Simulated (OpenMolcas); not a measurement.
**One shape, several levels: HS (SMILES [SH])**

We compute a comparison of 6 runs (U-r2SCAN/pcseg-0, UM06-2X/pcseg-0, UPBE0/pcseg-0, USVWN5/pcseg-0, ROMP2/pcseg-0, ROCCSD(T)/pcseg-0) of HS. 

Program for the calculation: OpenMolcas 26.06.

**Experimental background.**

HS is a diatomic radical with a single S–H σ bond and an unpaired electron in a π orbital that is essentially a sulfur 3p lone-pair orbital. All values here are taken from reference works.

The ground-state bond length is 1.341 Å [9], in line with the usual equilibrium distance. The harmonic frequency of the same state is 2697.0 cm⁻¹ [9]; this is an older value, and later measurements run from about the same figure to some 15 cm⁻¹ above it. The bond dissociation energy D₀ is given as 3.53 eV [8], which is low against the usual value of about 3.6 eV. As a D₀, it is smaller than the well depth of a calculated potential curve by the zero-point energy, about 0.17 eV.

The bond is only weakly polar, with a dipole moment of 0.758 D [7].

Removing an electron from the π shell takes 10.4219 ± 0.0004 eV [4]. Adding one fills that shell and gives closed-shell HS⁻; the electron affinity is listed as 2.319 ± 0.01 eV [5] and as 2.314 eV [6], a difference that lies within the uncertainty of the first.

For the gas-phase enthalpy of formation, the values are 143.0 ± 0.8 kJ/mol at 298 K [3], 138.5 ± 8 kJ/mol at 298 K [2] and 145 ± 20 kJ/mol [1]. They span 6.5 kJ/mol and agree within their uncertainties, the first being much the most tightly bounded.

Sources

[1] a printed reference work, on thermochemical and electrochemical data tables
[2] a printed reference work, on heats of formation of free radicals
[3] a printed reference work, on enthalpies of formation of free radicals
[4] a printed reference work, on ionisation energies of gas-phase atoms and small molecules
[5] a printed reference work, on electron affinities from negative-ion charge transfer reactions
[6] a printed reference work, on electron affinities and ionization of atoms and molecules
[7] a printed reference work, on electric dipole moments of small molecules
[8] a printed reference work, on spectroscopic constants of diatomic molecules
[9] a printed reference work, on ab initio calculations of small molecule properties

The runs below aren't set against these values.

### Step 1. The molecule

HS has 2 atoms, charge 0, and is taken as a doublet. SMILES: `[SH]`. The shape is that of a GFN2-xTB optimisation.

Bond lengths: S1–H2 1.330 Å.

### Step 2. A single-point energy at U-r2SCAN/pcseg-0 (run 1)

Contents of run.input:

```
&GATEWAY
  BasLib=$CurrDir
  Coord
  2
  angstrom
  S        0.568010      -0.185670       0.292090
  H       -0.568010       0.185670      -0.292090
  Basis=pcseg-0
  Group=NoSym

&SEWARD
  GridInput
  Grid=UltraFine
  End of Grid

&SCF
  UHF
  Spin=2
  KSDFT=2
  1.0 MGGA_X_R2SCAN
  1.0 MGGA_C_R2SCAN
  Thresholds=1e-10 1e-07 1e-07 1e-05
  PrOrbitals=1 1
```

The basis set pcseg-0 is read from a file made from the Basis Set Exchange's data (not shown).

On the command line:

```console
$ export MOLCAS_MEM=1860
$ pymolcas run.input > run.log
```

Standard output:

```text
--- Start Module: gateway ---
[...]
--- Stop Module: gateway /rc=_RC_ALL_IS_WELL_ ---
--- Start Module: seward ---
[...]
      Basis functions           15
--- Stop Module: seward /rc=_RC_ALL_IS_WELL_ ---
--- Start Module: scf ---
[...]
       Convergence after  23 Iterations
[...]
::    Total KS-DFT energy                            -398.2254026209
[...]
      Total spin, S                                     0.5005165836
[...]
      Total electronic charge=   17.000000
      Total            charge=   -0.000000
[...]
      Dipole Moment (debye):
      Origin of the operator (angstrom)=    0.5333   -0.1743    0.2742
                   X= -1.3607E+00               Y=  4.4480E-01               Z= -6.9974E-01           Total=  1.5935E+00
      Quadrupole Moment (debye*angstrom):
[...]
--- Stop Module: scf /rc=_RC_ALL_IS_WELL_ ---
[...]
```

It took 6.6 s on 1 thread of Arm Neoverse V1, shared host; peak memory 0.37 GiB.

### Step 3. The energy at UM06-2X/pcseg-0 (run 2)

Contents of run.input:

```
&GATEWAY
  BASLIB
  $CurrDir
  COORD
  2
  angstrom
  S        0.568010      -0.185670       0.292090
  H       -0.568010       0.185670      -0.292090
  BASIS
  pcseg-0
  GROUP
  NoSym

&SEWARD
  GRIDINPUT
  Grid=UltraFine
  End of Grid

&SCF
  UHF
  SPIN
  2
  KSDFT
  M062X
  THRESHOLDS
  1e-10 1e-07 1e-07 1e-05
  PRORBITALS
  1 1
```

The basis set pcseg-0 is read from a file made from the Basis Set Exchange's data (not shown).

On the command line:

```console
$ export MOLCAS_MEM=1860
$ pymolcas run.input > run.log
```

Standard output:

```text
--- Start Module: gateway ---
[...]
--- Stop Module: gateway /rc=_RC_ALL_IS_WELL_ ---
--- Start Module: seward ---
[...]
      Basis functions           15
--- Stop Module: seward /rc=_RC_ALL_IS_WELL_ ---
--- Start Module: scf ---
[...]
       Convergence after  79 Iterations
[...]
::    Total KS-DFT energy                            -398.2377477154
[...]
      Total spin, S                                     0.5004667843
[...]
      Total electronic charge=   17.000000
      Total            charge=   -0.000000
[...]
      Dipole Moment (debye):
      Origin of the operator (angstrom)=    0.5333   -0.1743    0.2742
                   X= -1.3114E+00               Y=  4.2867E-01               Z= -6.7438E-01           Total=  1.5357E+00
      Quadrupole Moment (debye*angstrom):
[...]
--- Stop Module: scf /rc=_RC_ALL_IS_WELL_ ---
[...]
```

It took 18 s on 1 thread of Arm Neoverse V1, shared host; peak memory 0.37 GiB.

Runs 3 to 5 aren't shown in full; the table further down has their settings and results.

### Step 4. A single-point energy at ROCCSD(T)/pcseg-0 (run 6)

Contents of run.input:

```
&GATEWAY
BasLib=$CurrDir
Coord
2
angstrom
S        0.568010      -0.185670       0.292090
H       -0.568010       0.185670      -0.292090
Basis=pcseg-0
Group=NoSym
&SEWARD
&SCF
UHF
Spin=2
Thresholds=1e-10 1e-07 1e-07 1e-05
PrOrbitals=1 1
&RASSCF
FileOrb=$Project.UnaOrb
Spin=2
Nactel=1 0 0
Inactive=8
Ras2=1
OutOrbitals=Canonical
OrbListing=Nothing
&MOTRA
JobIph
Frozen=5
&CCSDT
CCT
Triples=3
Iterations=80
Accuracy=1e-08
Extrapolation=5 4
```

The basis set pcseg-0 is read from a file made from the Basis Set Exchange's data (not shown).

On the command line:

```console
$ export MOLCAS_MEM=1860
$ pymolcas run.input > run.log
```

Standard output:

```text
--- Start Module: gateway ---
[...]
--- Stop Module: gateway /rc=_RC_ALL_IS_WELL_ ---
[...]
      Basis functions           15
[...]
       Convergence after  11 Iterations
[...]
::    Total SCF energy                               -397.5725402624
[...]
      Total spin, S                                     0.5011949620
[...]
      Number of active orbitals                  1
[...]
      Spin quantum number                      0.5
[...]
      Active orbitals                            1
[...]
      Number of CSFs                             1
[...]
      Number of root(s) required                 1
[...]
      Convergence after  5 iterations
[...]
      printout of CI-coefficients larger than  0.05 for root  1
      energy=    -397.571886
      conf/sym  1     Coeff  Weight
             1  u   1.00000 1.00000
      Natural orbitals and occupation numbers for root  1
      sym 1:   1.000000
      ************************************************************************************************************************
      *                                                    Final results                                                     *
[...]
::    RASSCF root number  1 Total energy:   -397.57188598
[...]
      Total electronic charge=   17.000000
      Total            charge=   -0.000000
[...]
      Dipole Moment (debye):
      Origin of the operator (angstrom)=    0.5333   -0.1743    0.2742
                   X= -1.3350E+00               Y=  4.3639E-01               Z= -6.8652E-01           Total=  1.5633E+00
      Quadrupole Moment (debye*angstrom):
[...]
--- Start Module: motra ---
[...]
      *** WARNING: Default frozen orbitals is overwritten by user input.
      *** Default values:   5
[...]
--- Stop Module: motra /rc=_RC_ALL_IS_WELL_ ---
--- Start Module: ccsdt ---
[...]
      Convergence after                    14  Iterations
      Total energy (diff) :    -397.62375777       0.00000000
[...]
 METHOD                       : CCSD+T(CCSD)+<T3(1)WT1>+<T3(1)UT2> = CCSD(T)
[...]
       CCSD     =      -397.6237577688285
[...]
--- Stop Module: ccsdt /rc=_RC_ALL_IS_WELL_ ---
[...]
```

It took 2.5 s on 1 thread of Arm Neoverse V1, shared host; peak memory 0.37 GiB.

### Step 5. The series

```
run              level  integration grid  frozen core orbitals  energy (Eh)  dipole moment (D)  HOMO energy (eV)  LUMO energy (eV)  wall time
  1   U-r2SCAN/pcseg-0         UltraFine                     –  -398.225403               1.59             -6.24             -5.39      6.6 s
  2    UM06-2X/pcseg-0         UltraFine                     –  -398.237748               1.54             -8.45             -3.37       18 s
  3      UPBE0/pcseg-0         UltraFine                     –  -398.112961               1.55             -7.27             -4.49       41 s
  4     USVWN5/pcseg-0         UltraFine                     –  -396.880133               1.56             -6.10             -5.87      2.9 s
  5      ROMP2/pcseg-0                 –                     5  -397.613736                  –                 –                 –      2.4 s
  6  ROCCSD(T)/pcseg-0                 –                     5  -397.624048                  –                 –                 –      2.5 s
```

### Step 6. What came out

| quantity | value |
| --- | --- |
| run 6: total energy | -397.62405 Eh |
| run 6: (T) correction | -0.29 mEh |

What this shows: Over runs 1, 2, 3, 4 the dipole moment (its size) runs from 1.54 D (UM06-2X/pcseg-0) to 1.59 D (U-r2SCAN/pcseg-0). Totals of different functionals can't be ranked against each other. All runs together took 73 s, the longest 41 s.
